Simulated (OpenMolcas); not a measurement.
# SnCl4 (tin tetrachloride) at MP2/ANO-RCC-VDZP (DKH3)

Aim: the energy change on altering one bond length of SnCl4 (tin tetrachloride) at MP2/ANO-RCC-VDZP (DKH3), from 2 runs. 

The results are computed with OpenMolcas 26.06.

**Experimental background.**

Photoelectron spectroscopy of the gas gives a vertical ionisation energy of 12.13 ± 0.02 eV for the 1t₁ orbital, which is a chlorine lone-pair level by symmetry, and an adiabatic value of 11.88 ± 0.05 eV [1]. The vertical energies of the deeper 2t₂ and 2a₁ orbitals are 14.29 ± 0.01 and 17.36 ± 0.05 eV [1]. The vertical values correspond to a cation held at the geometry of the neutral molecule, the adiabatic one to a relaxed cation.

Vibrational spectroscopy of the gas places the symmetric stretch ν₁ (A₁) at 369.1 cm⁻¹ and the antisymmetric stretch ν₃ (F₂) at 408.2 cm⁻¹, with the bends ν₂ (E) at 95.2 cm⁻¹ and ν₄ (F₂) at 126.1 cm⁻¹ [4]. Anharmonicity puts observed stretching fundamentals slightly below harmonic wavenumbers. The choice of chlorine isotope matters more: only chlorine moves in ν₁, so replacing all ³⁵Cl by ³⁷Cl lowers it by about 10 cm⁻¹.

Gas-phase structural work gives an Sn–Cl bond length of 2.281 Å [2], which fixes the whole geometry of the tetrahedral molecule. Vibrational averaging tends to make a measured bond length slightly longer than the equilibrium distance found by minimising the energy.

Compiled thermochemistry gives a standard enthalpy of formation from the elements of −471.5 kJ/mol [3]. This refers to the gaseous molecule and not to the liquid, the usual form of the compound at room temperature, whose enthalpy of formation is more negative.

Sources

[1] a printed reference work, on photoelectron ionization energies of small inorganic molecules
[2] a printed reference work, on bond lengths and angles of gas-phase molecules
[3] a printed reference work, on standard thermochemical data of inorganic compounds
[4] a printed reference work, on vibrational frequencies of tetrahedral halogeno compounds

This is context; the session makes no direct comparison.

### 1 The structure to begin with

SnCl4: 5 atoms, total charge 0, spin state singlet. SMILES: `[Cl][Sn]([Cl])([Cl])[Cl]`. Geometry: a GFN2-xTB relaxation, a rough one for these elements and not checked as a minimum.

Bond lengths: Cl1–Sn2 2.316 Å, Sn2–Cl3 2.317 Å, Sn2–Cl4 2.316 Å, Sn2–Cl5 2.316 Å. Angles: Cl1–Sn2–Cl3 109.4°, Cl1–Sn2–Cl4 109.5°, Cl1–Sn2–Cl5 109.3°, Cl3–Sn2–Cl4 109.6°, Cl3–Sn2–Cl5 109.4°, Cl4–Sn2–Cl5 109.6°.

### 2 Energy and gradient at MP2/ANO-RCC-VDZP (DKH3)

Contents of job.inp:

```
* Cl4Sn MP2

&GATEWAY
  Coord
  5
  angstrom
  Cl      -1.109120      -0.162470       2.025240
  Sn      -0.000560      -0.000790      -0.001920
  Cl       1.923730      -1.289290       0.068230
  Cl      -1.380640      -0.757650      -1.700180
  Cl       0.566590       2.210200      -0.391380
  Basis
  ANO-RCC-VDZP
  Group
  NoSym

&SEWARD
  Relativistic
  R03O02
  Expert

&SCF
  PrOrbitals
  1 1

&MBPT2
  Frozen
  38
  Grdt

&ALASKA
```

Launch:

```sh
$ export MOLCAS_MEM=1860
$ pymolcas job.inp > job.log
```

What it wrote:

```text
--- Start Module: gateway ---
[...]
--- Stop Module: gateway /rc=_RC_ALL_IS_WELL_ ---
[...]
 ###    WARNING:  EXPERT option is ON!                                       ###
 ###############################################################################
               SEWARD will generate:
[...]
      Basis functions          115
[...]
       Convergence after  11 Iterations
[...]
::    Total SCF energy                              -8017.9016271944
[...]
      Total spin, S                                     0.0000000000
[...]
      Total electronic charge=  118.000000
      Total            charge=   -0.000000
[...]
--- Start Module: mbpt2 ---
[...]
WARNING!
Default frozen orbitals as non valence orbitals is overwritten by user input.
Default values:  38
[...]
       Reference weight ( Cref**2 )         =        0.74487
::    Total MBPT2 energy                            -8018.8678560787
[...]
      Dipole Moment (debye):
      Origin of the operator (angstrom)=   -0.0002   -0.0003   -0.0006
                   X= -7.2214E-03               Y= -3.9876E-03               Z= -1.7204E-02           Total=  1.9079E-02
      Quadrupole Moment (debye*angstrom):
[...]
      Total MBPT2 calculations                          13.54     15.89
--- Stop Module: mbpt2 /rc=_RC_ALL_IS_WELL_ ---
[...]
--- Start Module: alaska ---
[...]
 *              Molecular gradients               *
 **************************************************
  Irreducible representation: a
 ------------------------------------------------------------------------------------------
                              X                       Y                       Z
 ------------------------------------------------------------------------------------------
  CL1              -2.51877952018020E-03   -3.18119229459235E-04    4.70400043379726E-03
  SN2              -2.67513142987966E-04    1.09057194331186E-04   -3.25903796477151E-04
  CL3               4.67884226792847E-03   -3.07440648506230E-03    2.47098615020924E-04
  CL4              -3.17416719842356E-03   -1.70282593423465E-03   -3.83931580402930E-03
  CL5               1.28161759388590E-03    4.98629445455379E-03   -7.85879448567783E-04
 ------------------------------------------------------------------------------------------
--- Stop Module: alaska /rc=_RC_ALL_IS_WELL_ ---
[...]
```

Wall time 3.9 min (1 thread of Arm Neoverse V1, shared host); peak memory 0.77 GiB.

### 3 The distorted shape at the same level

Contents of job.inp:

```
* Cl4Sn MP2

&gateway
 coord
 5
 angstrom
 Cl      -1.676265      -2.373442       2.414697
 Sn      -0.567705      -2.211762       0.387537
 Cl       1.356585      -3.500262       0.457687
 Cl      -1.947785      -2.968622      -1.310723
 Cl       0.566590       2.210200      -0.391380
 basis=ANO-RCC-VDZP
 group=NoSym

&seward
 relativistic=R03O02
 expert

&scf
 prorbitals=1 1

&mbpt2
 frozen=38
 grdt

&alaska
```

Launch:

```sh
$ export MOLCAS_MEM=1860
$ pymolcas job.inp > job.log
```

What it wrote:

```text
--- Start Module: gateway ---
[...]
--- Stop Module: gateway /rc=_RC_ALL_IS_WELL_ ---
[...]
 ###    WARNING:  EXPERT option is ON!                                       ###
 ###############################################################################
               SEWARD will generate:
[...]
      Basis functions          115
[...]
       Convergence after  16 Iterations
[...]
::    Total SCF energy                              -8017.7095159818
[...]
      Total spin, S                                     0.0000000000
[...]
      Total electronic charge=  118.000000
      Total            charge=   -0.000000
[...]
--- Start Module: mbpt2 ---
[...]
WARNING!
Default frozen orbitals as non valence orbitals is overwritten by user input.
Default values:  38
[...]
       Reference weight ( Cref**2 )         =        0.68383
::    Total MBPT2 energy                            -8018.7153330434
[...]
      Dipole Moment (debye):
      Origin of the operator (angstrom)=   -0.4910   -1.9136    0.3364
                   X=  7.0517E-01               Y=  2.7757E+00               Z= -5.0116E-01           Total=  2.9074E+00
      Quadrupole Moment (debye*angstrom):
[...]
      Total MBPT2 calculations                          13.15     15.33
--- Stop Module: mbpt2 /rc=_RC_ALL_IS_WELL_ ---
[...]
--- Start Module: alaska ---
[...]
 *              Molecular gradients               *
 **************************************************
  Irreducible representation: a
 ------------------------------------------------------------------------------------------
                              X                       Y                       Z
 ------------------------------------------------------------------------------------------
  CL1               5.27926653421673E-03    4.39353009045140E-03   -8.50013570899932E-03
  SN2              -7.12834795513473E-03   -2.66666284556436E-02    4.56960260489492E-03
  CL3              -6.28290458780612E-03    8.65624482483796E-03   -8.84861347043797E-04
  CL4               6.38126827855956E-03    6.79265357403835E-03    6.01410040342643E-03
  CL5               1.75071773020274E-03    6.82419996625327E-03   -1.19870595220695E-03
 ------------------------------------------------------------------------------------------
--- Stop Module: alaska /rc=_RC_ALL_IS_WELL_ ---
[...]
```

Run time: 3.3 min. Hardware: 1 thread of Arm Neoverse V1, shared host; peak memory 0.77 GiB.

### 4 Results

Level: MP2/ANO-RCC-VDZP (DKH3), 38 core orbitals frozen.

| quantity | value |
| --- | --- |
| first shape: total energy | -8018.86786 Eh |
| first shape: dipole moment (mean-field density) | 0.02 D |
| first shape: HOMO energy (Hartree–Fock orbitals) | -13.33 eV |
| first shape: LUMO energy (Hartree–Fock orbitals) | -0.17 eV |
| first shape: HOMO–LUMO gap (Hartree–Fock orbitals) | 13.15 eV |
| first shape: correlation energy (38 core orbitals frozen) | -966.2 mEh |
| first shape: largest force on an atom | 0.288 eV/Å |
| distorted shape: total energy | -8018.71533 Eh |
| distorted shape: dipole moment (mean-field density) | 9.56 D |
| distorted shape: HOMO energy (Hartree–Fock orbitals) | -8.97 eV |
| distorted shape: LUMO energy (Hartree–Fock orbitals) | -4.83 eV |
| distorted shape: HOMO–LUMO gap (Hartree–Fock orbitals) | 4.14 eV |
| distorted shape: correlation energy (38 core orbitals frozen) | -1005.8 mEh |
| distorted shape: largest force on an atom | 1.439 eV/Å |
| energy change with the Sn2–Cl5 bond stretched from 2.316 to 4.631 Å | 4.150 eV |

**Reading.** One bond (distorted shape) is far stretched, which a spin-restricted single reference describes badly; perturbation theory on it can break down and give far too much correlation. With the Sn2–Cl5 bond stretched from 2.316 to 4.631 Å the energy rises by 4.15 eV (400 kJ/mol). The first shape isn't relaxed at this level, so the change isn't measured from a minimum. A restricted reference can't describe the breaking bond well at this length. The largest force (first shape) is 0.29 eV/Å: the shape isn't a stationary point for this species at this level.
